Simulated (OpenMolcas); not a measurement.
# CH6Si (methylsilane) in OpenMolcas

Wanted: a single-point energy of CH6Si (methylsilane).

The calculation is run with OpenMolcas 26.06.

**Experimental background.**

Methylsilane is a symmetric rotor whose threefold axis runs along the C–Si bond. A compilation of rotational spectroscopy gives the rotational constant B, perpendicular to that axis, as 10968.96 MHz [5]. The compiled C–Si bond length is 1.867 Å [4], and the compiled electric dipole moment of the gas-phase molecule is 0.735 D [1].

The gas-phase heat of formation from the elements is listed as −8.0 kcal/mol, a compiled experimental value [3]. For breaking one Si–H bond to give CH₃SiH₂ and H, a reference work lists an enthalpy of 374.9 kJ/mol at 298 K [6]; this is an older value, and later work puts it higher. Zero-point energy, only partly offset by thermal terms, places this enthalpy roughly 20 kJ/mol below the static bond energy.

Fragmentation on ionization was studied in the gas phase by electron impact with the retarding potential difference method. The compiled appearance energies are 11.45 ± 0.05 eV for CH₄Si⁺, formed with loss of H₂, 11.80 ± 0.05 eV for CH₅Si⁺, formed with loss of H, and 14.05 ± 0.05 eV for CH₃Si⁺, formed with loss of H₂ and H [2]. Among these three channels, loss of H₂ thus opens first, 0.35 eV below loss of a hydrogen atom. These energies are onsets of ion formation, not adiabatic reaction energies.

Sources

[1] a printed reference work, on gas-phase electric dipole moments of small molecules
[2] a printed reference work, on ionization and appearance potentials of silicon compounds
[3] a printed reference work, on calculated and experimental heats of formation of molecules
[4] a printed reference work, on pi bonding and geometry of small molecules
[5] a printed reference work, on rotational energy levels of symmetric rotor molecules
[6] a printed reference work, on bond dissociation energies of polyatomic molecules

The runs below aren't set against these values.

## (1) Starting point

The species is CH6Si (8 atoms), meant as a singlet with charge 0. As SMILES, `C[SiH3]`. The shape is that of a PBE0-D4/def2-TZVP optimisation.

Bond lengths: C1–Si2 1.871 Å, C1–H3 1.092 Å, C1–H4 1.092 Å, C1–H5 1.092 Å, Si2–H6 1.488 Å, Si2–H7 1.488 Å, Si2–H8 1.488 Å. Some angles: C1–Si2–H6 110.7°, C1–Si2–H7 110.7°, C1–Si2–H8 110.7°, Si2–C1–H3 110.8°, Si2–C1–H4 110.8°, Si2–C1–H5 110.8°, H6–Si2–H7 108.2°, H6–Si2–H8 108.2°, H7–Si2–H8 108.2°, H3–C1–H4 108.1°.

## (2) The run

File step6.inp:

```
* CH6Si CASPT2

&GATEWAY
 COORD
 8
 angstrom
 C       -0.181500       0.239740      -0.940300
 Si       0.162420      -0.214550       0.841500
 H       -1.240470       0.112510      -1.175580
 H        0.395470      -0.391420      -1.619800
 H        0.086600       1.280720      -1.133860
 H       -0.624960       0.646220       1.765390
 H        1.605560      -0.040010       1.159870
 H       -0.203110      -1.633210       1.102780
 BASIS=ANO-R2
 GROUP=NoSym
 RICD

&SEWARD

&RASSCF
 FILEORB=$CurrDir/step2.RasOrb
 SPIN=1
 NACTEL=2 0 0
 INACTIVE=12
 RAS2=2
 ORBLISTING=Nothing
 ORBAPPEAR=Compact

&CASPT2
 FROZEN=26
```

Command:

```sh
$ export MOLCAS_MEM=1860
$ pymolcas step6.inp > step6.log
```

The log of the run:

```text
--- Start Module: gateway ---

                                              &GATEWAY

                       available to each process: 1.9 GB of memory, 1 thread

++    Symmetry information:
      ---------------------

                    Character Table for C1

                             E
                    a        1  x, y, xy, Rz, z, xz, Ry, yz, Rx, I
--

++    Basis set information:
      ----------------------

      Basis set label: C.ANO-R...4S4P2D1F.

      Electronic valence basis set:
      ------------------
      Associated Effective Charge   6.000000 au
      Associated Actual Charge      6.000000 au
      Nuclear Model: Finite nucleus - Gaussian distribution
        Gaussian exponent, Xi/bohr**(-2):  6.80775E+08

      Shell  nPrim  nBasis  Cartesian Spherical Contaminant
         s      12       4        X
         p       7       4        X
         d       3       2                 X
         f       2       1                 X

      Basis set label: SI.ANO-R...5S4P3D1F.

      Electronic valence basis set:
      ------------------
      Associated Effective Charge  14.000000 au
      Associated Actual Charge     14.000000 au
      Nuclear Model: Finite nucleus - Gaussian distribution
        Gaussian exponent, Xi/bohr**(-2):  4.34677E+08

[... 141 lines left out ...]
      Nuclear repulsion energy =   62.84865597
[... 77 lines left out ...]
      Convergence after  4 iterations
[... 10 lines left out ...]
      printout of CI-coefficients larger than  0.05 for root  1
[... 1 line left out ...]
      conf/sym  11     Coeff  Weight
[... 7 lines left out ...]
      *                                                    Final results                                                     *
[... 6 lines left out ...]
      RASSCF energy for state  1                   -330.96060272
[... 12 lines left out ...]
::    RASSCF root number  1 Total energy:   -330.96060272
[... 29 lines left out ...]
      Dipole Moment (debye):
[... 38 lines left out ...]
      -------------------------------------------------------------------------------------
      NBO located      4.723 electrons involved in    3 bonds.
      NBO located      0.995 non-bonded electrons on atom C1
      NBO located      0.900 non-bonded electrons on atom C1
      NBO located      0.973 non-bonded electrons on atom SI2
      NBO located      1.000 non-bonded electrons on atom SI2
      NBO located      0.998 non-bonded electrons on atom SI2
      NBO located      0.987 non-bonded electrons on atom SI2
      NBO located      0.985 non-bonded electrons on atom SI2
      The remaining    3.940 electrons are to be considered as diffuse
--

--

      Average orbitals are written to the RASORB file
      Natural orbitals for root   1 are written to the RASORB.1 file
      Spin density orbitals for root   1 are written to the SPDORB.1 file

--- Stop Module: rasscf /rc=_RC_ALL_IS_WELL_ ---
--- Module rasscf spent 9 seconds ---

--- Start Module: caspt2 ---

                                              &CASPT2

                       available to each process: 1.9 GB of memory, 1 thread

 ###############################################################################
 ###############################################################################
 ###    WARNING: User changed nr of frozen orbitals.                         ###
 ###############################################################################
 ###    ERROR: Too many frozen orbitals!                                     ###
 ###############################################################################
--- Stop Module: caspt2 /rc=_RC_INPUT_ERROR_ ---

.####################.
.# User input error #.
.####################.

    Timing: Wall=19.16 User=18.19 System=0.89
```

Wall time 20 s (1 thread of Intel Xeon Platinum 8259CL at 2.50GHz (Skylake/Cascade Lake), shared host); peak memory 0.17 GiB.

## (3) Reading the log

The job stopped with an error part of the way.

The log says `ERROR: Too many frozen orbitals`. The cause is that too many or the wrong orbitals are frozen. To mend it: frozen core orbitals default in place of 26.
